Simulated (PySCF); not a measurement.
# MP2/SBKJC (core potential) run of SbH3 (SMILES [H][Sb]([H])[H])

Aim: the energy change on altering one bond length of SbH3 at MP2/SBKJC (core potential), from 2 runs. 

The results are computed with PySCF 2.14.0.

7 further runs of the same task are left out: 7 set aside as unsound or not needed.

**Experimental background.**

The values are for the gas and come from reference works. The best established concern the shape of the molecule, a threefold-symmetric pyramid with bond angles close to 90°. Microwave spectroscopy gives an Sb–H bond length of 1.704 Å and an H–Sb–H angle of 91.6° [6]. Other compiled bond lengths are 1.7073 ± 0.0025 Å [5] and, as an effective ground-state (r₀) length, 1.71 Å [4]. Other compiled angles are 91.5° [9] and 91.7° [8]. Among these values the lengths span 0.006 Å and the angles 0.2°. The compiled rotational constant is 2.94 cm⁻¹ [4]. It fits this geometry if it refers to rotation about an axis perpendicular to the threefold axis; the constant about the threefold axis itself would be near 2.8 cm⁻¹.

The four fundamentals are equally well placed. Infrared/Raman spectroscopy of the gas puts the symmetric Sb–H stretch ν₁ at 1891 cm⁻¹ and the degenerate stretch ν₃ at 1894 cm⁻¹, so the two nearly coincide [12]. The same source gives 782 cm⁻¹ for the symmetric deformation ν₂ and 831 cm⁻¹ for the degenerate deformation ν₄ [12]. The compiled values 781.5 and 830.9 cm⁻¹ [10] are the same to within rounding. In SbD₃, ν₄ falls to 593 cm⁻¹ [11], lower by a factor of about 1.4, as expected for a motion carried almost wholly by the light atoms.

The first ionisation energy is 9.54 ± 0.03 eV [7], and the ultraviolet absorption has a maximum at 197 nm [13], or about 6.3 eV. The bond dissociation energy for H₂Sb–H is given as 288.3 kJ/mol [13]; the source heads it as a well depth, but it appears to be a dissociation enthalpy near 298 K. Against a static calculation, anharmonicity places the observed stretching fundamentals some 70 cm⁻¹ below the harmonic wavenumbers, and zero-point energy places the H₂Sb–H dissociation energy at 0 K roughly 20 kJ/mol below the well depth; the enthalpy at 298 K lies roughly 6 kJ/mol above the 0 K value.

The electric dipole moment is small. A compiled value of 0.116 D goes back to work of 1951 [15], and the 0.12 D given elsewhere [14] agrees with it to two figures.

The nuclear quadrupole coupling constants e²Qq are also old, from work of 1955. For SbH₃ they are 458.7 ± 0.8 MHz for ¹²¹Sb and 586.0 ± 0.8 MHz for ¹²³Sb [15]. For SbD₃ they are 465.4 ± 0.8 and 592.8 ± 0.8 MHz [15]. Deuteration thus raises the constant by nearly 7 MHz for either nucleus, well beyond the quoted uncertainties. In both species the ¹²³Sb constant is larger by rather more than a quarter, in keeping with the larger quadrupole moment of that nucleus.

The least settled quantity here is the enthalpy of formation of the gas from the elements. The compiled values of 34.681 kcal/mol at 298.15 K [1] and 145.11 kJ/mol [3] are the same figure in different units. Another compiled value at 298.15 K is 34 kcal/mol [2], lower by about 0.7 kcal/mol, which is more than rounding explains.

Sources

[1] a printed reference work, on standard thermochemical properties of inorganic compounds
[2] a printed reference work, on standard thermodynamic data of elements and inorganic compounds
[3] a printed reference work, on standard thermodynamic data of inorganic and small organic substances
[4] a printed reference work, on rotational constants and geometries of four-atomic molecules
[5] a printed reference work, on bonding and structure of organoarsenic and organoantimony compounds
[6] a printed reference work, on gas-phase molecular structures of inorganic molecules
[7] a printed reference work, on ionisation energies of gas-phase atoms and small molecules
[8] a printed reference work, on bond lengths and angles of gas-phase molecules
[9] a printed reference work, on XH stretching frequencies of simple hydrides
[10] a printed reference work, on vibrational frequencies and rotational constants of small molecules
[11] a printed reference work, on vibrational frequencies of pyramidal XH3 molecules
[12] a printed reference work, on spectroscopy and analysis of organoarsenic and related compounds
[13] a printed reference work, on structure and properties of AH3 type molecules
[14] a printed reference work, on dielectric and dipole properties of inorganic substances
[15] a printed reference work, on properties of arsenic, antimony and bismuth trihydrides

The runs below aren't set against these values.

### Step 1. The system as given

SbH3: 4 atoms, total charge 0, spin state singlet. As SMILES, `[H][Sb]([H])[H]`. Geometry: a GFN2-xTB relaxation, a rough one for these elements and not checked as a minimum.

Bond lengths: Sb1–H2 1.686 Å, Sb1–H3 1.685 Å, Sb1–H4 1.686 Å. Angles: H2–Sb1–H3 88.9°, H2–Sb1–H4 88.6°, H3–Sb1–H4 88.8°.

### Step 2. The energy at MP2/SBKJC (core potential)

Input file geometry.xyz:

```xyz
4
H3Sb
Sb    -0.005390     0.006960     0.745310
H      1.362810    -0.030960    -0.238400
H     -0.656650     1.191140    -0.261420
H     -0.700770    -1.167140    -0.245490
```

Input file job.py:

```python
# SbH3
from pyscf import gto, mp

molecule = gto.Mole()
molecule.atom = 'geometry.xyz'
molecule.basis = 'sbkjc'
molecule.spin = 0
molecule.verbose = 4
molecule.ecp = {'Sb': 'sbkjc'}
molecule.charge = 0
molecule.max_memory = 1860
molecule.build()

mf = molecule.RHF()
mf.conv_tol = 1e-10
mf.kernel()
if not mf.converged:
    mf = mf.newton().run(mf.mo_coeff, mf.mo_occ)

pt = mp.MP2(mf).run()
energy = pt.e_tot
print('Final energy', energy)
```

On the command line:

```
$ OMP_NUM_THREADS=1 python job.py
```

Log:

```text
PySCF version 2.14.0

[INPUT] num. atoms = 4
[INPUT] num. electrons = 8
[INPUT] charge = 0
[INPUT] spin (= nelec alpha-beta = 2S) = 0
[INPUT] symmetry False subgroup None
[INPUT] Mole.unit = angstrom
[INPUT] Symbol           X                Y                Z      unit          X                Y                Z       unit  Magmom
[INPUT]  1 Sb    -0.005390000000   0.006960000000   0.745310000000 AA   -0.010185623811   0.013152493827   1.408431777900 Bohr   0.0
[INPUT]  2 H      1.362810000000  -0.030960000000  -0.238400000000 AA    2.575337659819  -0.058505920817  -0.450510708096 Bohr   0.0
[INPUT]  3 H     -0.656650000000   1.191140000000  -0.261420000000 AA   -1.240888659696   2.250928376014  -0.494012203484 Bohr   0.0
[INPUT]  4 H     -0.700770000000  -1.167140000000  -0.245490000000 AA   -1.324263376311  -2.205574949025  -0.463908866319 Bohr   0.0

nuclear repulsion = 5.3819736180371
number of shells = 10
number of NR pGTOs = 29
number of NR cGTOs = 14
basis = sbkjc
ecp = {'Sb': 'sbkjc'}

******** <class 'pyscf.scf.hf.RHF'> ********
method = RHF
initial guess = minao
damping factor = 0
level_shift factor = 0
DIIS = <class 'pyscf.scf.diis.CDIIS'>
diis_start_cycle = 1
diis_space = 8
diis_damp = 0
SCF conv_tol = 1e-10
SCF conv_tol_grad = None
SCF max_cycles = 50
direct_scf = True
direct_scf_tol = 1e-13
Set gradient conv threshold to 1e-05
Initial guess from minao.
init E= -6.34076228577857
  HOMO = -0.226406037624397  LUMO = 0.10793798022327  gap/eV = 9.09796
cycle= 1 E= -6.95859603833366  delta_E= -0.618  |g|= 0.0743  |ddm|= 1.86
  HOMO = -0.36629129695941  LUMO = 0.101938706915718  gap/eV = 12.74119
cycle= 2 E= -6.96349274561278  delta_E= -0.0049  |g|= 0.0195  |ddm|= 0.197
  HOMO = -0.362663150408941  LUMO = 0.107688429897411  gap/eV = 12.79892
cycle= 3 E= -6.96386822299121  delta_E= -0.000375  |g|= 0.00244  |ddm|= 0.0741
  HOMO = -0.363164630518232  LUMO = 0.107444332551999  gap/eV = 12.80592
cycle= 4 E= -6.96387382944733  delta_E= -5.61e-06  |g|= 0.000272  |ddm|= 0.0103
  HOMO = -0.36318322752554  LUMO = 0.107483369217233  gap/eV = 12.80749
cycle= 5 E= -6.96387390526745  delta_E= -7.58e-08  |g|= 2.11e-05  |ddm|= 0.00123
  HOMO = -0.363186666061664  LUMO = 0.107477731143766  gap/eV = 12.80743
cycle= 6 E= -6.96387390566498  delta_E= -3.98e-10  |g|= 2.01e-06  |ddm|= 8.42e-05
  HOMO = -0.363186266116587  LUMO = 0.107478602759446  gap/eV = 12.80744
cycle= 7 E= -6.96387390566853  delta_E= -3.55e-12  |g|= 2.14e-07  |ddm|= 9.07e-06
  HOMO = -0.363186366751669  LUMO = 0.107478525965194  gap/eV = 12.80744
Extra cycle  E= -6.96387390566858  delta_E= -4.26e-14  |g|= 6.19e-08  |ddm|= 8.05e-07
converged SCF energy = -6.96387390566858

******** <class 'pyscf.mp.mp2.RMP2'> ********
nocc = 4, nmo = 14
E(RMP2) = -7.01464050649751  E_corr = -0.0507666008289328
E(SCS-RMP2) = -7.02300458214507  E_corr = -0.059130676476492
E_corr(same-spin) = -0.00206451290564693
E_corr(oppo-spin) = -0.0487020879232859
Final energy -7.014640506497508
```

It took 0.56 s on 1 thread of Arm Neoverse V2, shared host; peak memory 0.12 GiB.

### Step 3. The distorted shape at the same level

Input file calc.py:

```python
from pyscf import gto, scf, mp

molecule = gto.Mole()
molecule.atom = [
    ('Sb', (-0.279058, 0.014545, 0.942072)),
    ('H', (1.362810, -0.030960, -0.238400)),
    ('H', (-0.930318, 1.198725, -0.064658)),
    ('H', (-0.974438, -1.159555, -0.048728)),
]
molecule.verbose = 4
molecule.max_memory = 1860
molecule.charge = 0
molecule.basis = 'sbkjc'
molecule.ecp = {'Sb': 'sbkjc'}
molecule.build()

mf = scf.RHF(molecule)
mf.conv_tol = 1e-10
mf.kernel()
if not mf.converged:
    mf = mf.newton().run(mf.mo_coeff, mf.mo_occ)

pt = mp.MP2(mf).run()
energy = pt.e_tot
print('Final energy', energy)
```

On the command line:

```
$ OMP_NUM_THREADS=1 python calc.py
```

Log:

```text
PySCF version 2.14.0

[INPUT] num. atoms = 4
[INPUT] num. electrons = 8
[INPUT] charge = 0
[INPUT] spin (= nelec alpha-beta = 2S) = 0
[INPUT] symmetry False subgroup None
[INPUT] Mole.unit = angstrom
[INPUT] Symbol           X                Y                Z      unit          X                Y                Z       unit  Magmom
[INPUT]  1 Sb    -0.279058000000   0.014545000000   0.942072000000 AA   -0.527343192869   0.027486066482   1.780258069621 Bohr   0.0
[INPUT]  2 H      1.362810000000  -0.030960000000  -0.238400000000 AA    2.575337659819  -0.058505920817  -0.450510708096 Bohr   0.0
[INPUT]  3 H     -0.930318000000   1.198725000000  -0.064658000000 AA   -1.758046228753   2.265261948669  -0.122185911762 Bohr   0.0
[INPUT]  4 H     -0.974438000000  -1.159555000000  -0.048728000000 AA   -1.841420945369  -2.191241376370  -0.092082574598 Bohr   0.0

nuclear repulsion = 5.07777876213319
number of shells = 10
number of NR pGTOs = 29
number of NR cGTOs = 14
basis = sbkjc
ecp = {'Sb': 'sbkjc'}

******** <class 'pyscf.scf.hf.RHF'> ********
method = RHF
initial guess = minao
damping factor = 0
level_shift factor = 0
DIIS = <class 'pyscf.scf.diis.CDIIS'>
diis_start_cycle = 1
diis_space = 8
diis_damp = 0
SCF conv_tol = 1e-10
SCF conv_tol_grad = None
SCF max_cycles = 50
direct_scf = True
direct_scf_tol = 1e-13
Set gradient conv threshold to 1e-05
[... 1 set-up line as earlier in the session ...]
init E= -6.26401430744596
  HOMO = -0.225170118550353  LUMO = 0.0627403497670733  gap/eV = 7.83444
cycle= 1 E= -6.93928295656415  delta_E= -0.675  |g|= 0.0784  |ddm|= 1.87
  HOMO = -0.370205703987355  LUMO = 0.0689703268890793  gap/eV = 11.95059
cycle= 2 E= -6.94444932918879  delta_E= -0.00517  |g|= 0.0196  |ddm|= 0.216
  HOMO = -0.363371082706502  LUMO = 0.0757208975918133  gap/eV = 11.94830
cycle= 3 E= -6.94485117155557  delta_E= -0.000402  |g|= 0.00413  |ddm|= 0.0681
  HOMO = -0.365010037007998  LUMO = 0.0757327003932449  gap/eV = 11.99322
cycle= 4 E= -6.94487015479449  delta_E= -1.9e-05  |g|= 0.000668  |ddm|= 0.0172
  HOMO = -0.364920803119824  LUMO = 0.0758082861980929  gap/eV = 11.99285
cycle= 5 E= -6.94487074091275  delta_E= -5.86e-07  |g|= 0.000153  |ddm|= 0.00259
  HOMO = -0.364961601368767  LUMO = 0.0757958922465183  gap/eV = 11.99362
cycle= 6 E= -6.94487077619631  delta_E= -3.53e-08  |g|= 2.52e-05  |ddm|= 0.00064
  HOMO = -0.36495709438492  LUMO = 0.0757996070881999  gap/eV = 11.99360
cycle= 7 E= -6.94487077716201  delta_E= -9.66e-10  |g|= 4.04e-06  |ddm|= 0.000107
  HOMO = -0.364957690278494  LUMO = 0.0757990302987162  gap/eV = 11.99360
cycle= 8 E= -6.94487077718516  delta_E= -2.31e-11  |g|= 2.89e-07  |ddm|= 1.85e-05
  HOMO = -0.364957647989449  LUMO = 0.0757990743111547  gap/eV = 11.99360
Extra cycle  E= -6.94487077718524  delta_E= -7.99e-14  |g|= 8.63e-08  |ddm|= 8.71e-07
converged SCF energy = -6.94487077718524

******** <class 'pyscf.mp.mp2.RMP2'> ********
nocc = 4, nmo = 14
E(RMP2) = -6.99949213123492  E_corr = -0.0546213540496792
E(SCS-RMP2) = -7.00844724860782  E_corr = -0.0635764714225832
E_corr(same-spin) = -0.00227210011965211
E_corr(oppo-spin) = -0.0523492539300271
Final energy -6.999492131234921
```

It took 0.58 s on 1 thread of Arm Neoverse V2, shared host; peak memory 0.12 GiB.

### Step 4. Outcome

At MP2/SBKJC (core potential):

| quantity | value |
| --- | --- |
| first shape: total energy | -7.01464 Eh |
| first shape: dipole moment (Hartree–Fock density) | 0.28 D |
| first shape: HOMO energy (Hartree–Fock orbitals) | -9.88 eV |
| first shape: LUMO energy (Hartree–Fock orbitals) | 2.92 eV |
| first shape: HOMO–LUMO gap (Hartree–Fock orbitals) | 12.81 eV |
| first shape: correlation energy | -50.8 mEh |
| distorted shape: total energy | -6.99949 Eh |
| distorted shape: dipole moment (Hartree–Fock density) | 0.73 D |
| distorted shape: HOMO energy (Hartree–Fock orbitals) | -9.93 eV |
| distorted shape: LUMO energy (Hartree–Fock orbitals) | 2.06 eV |
| distorted shape: HOMO–LUMO gap (Hartree–Fock orbitals) | 11.99 eV |
| distorted shape: correlation energy | -54.6 mEh |
| energy change with the Sb1–H2 bond stretched from 1.686 to 2.023 Å | 0.412 eV |

In words: With the Sb1–H2 bond stretched from 1.686 to 2.023 Å the energy rises by 0.41 eV (9.5 kcal/mol). The first shape isn't relaxed at this level, so the change isn't measured from a minimum. Mulliken charges (first shape) of the mean-field density run from -0.15 on H2 to +0.46 on Sb1.
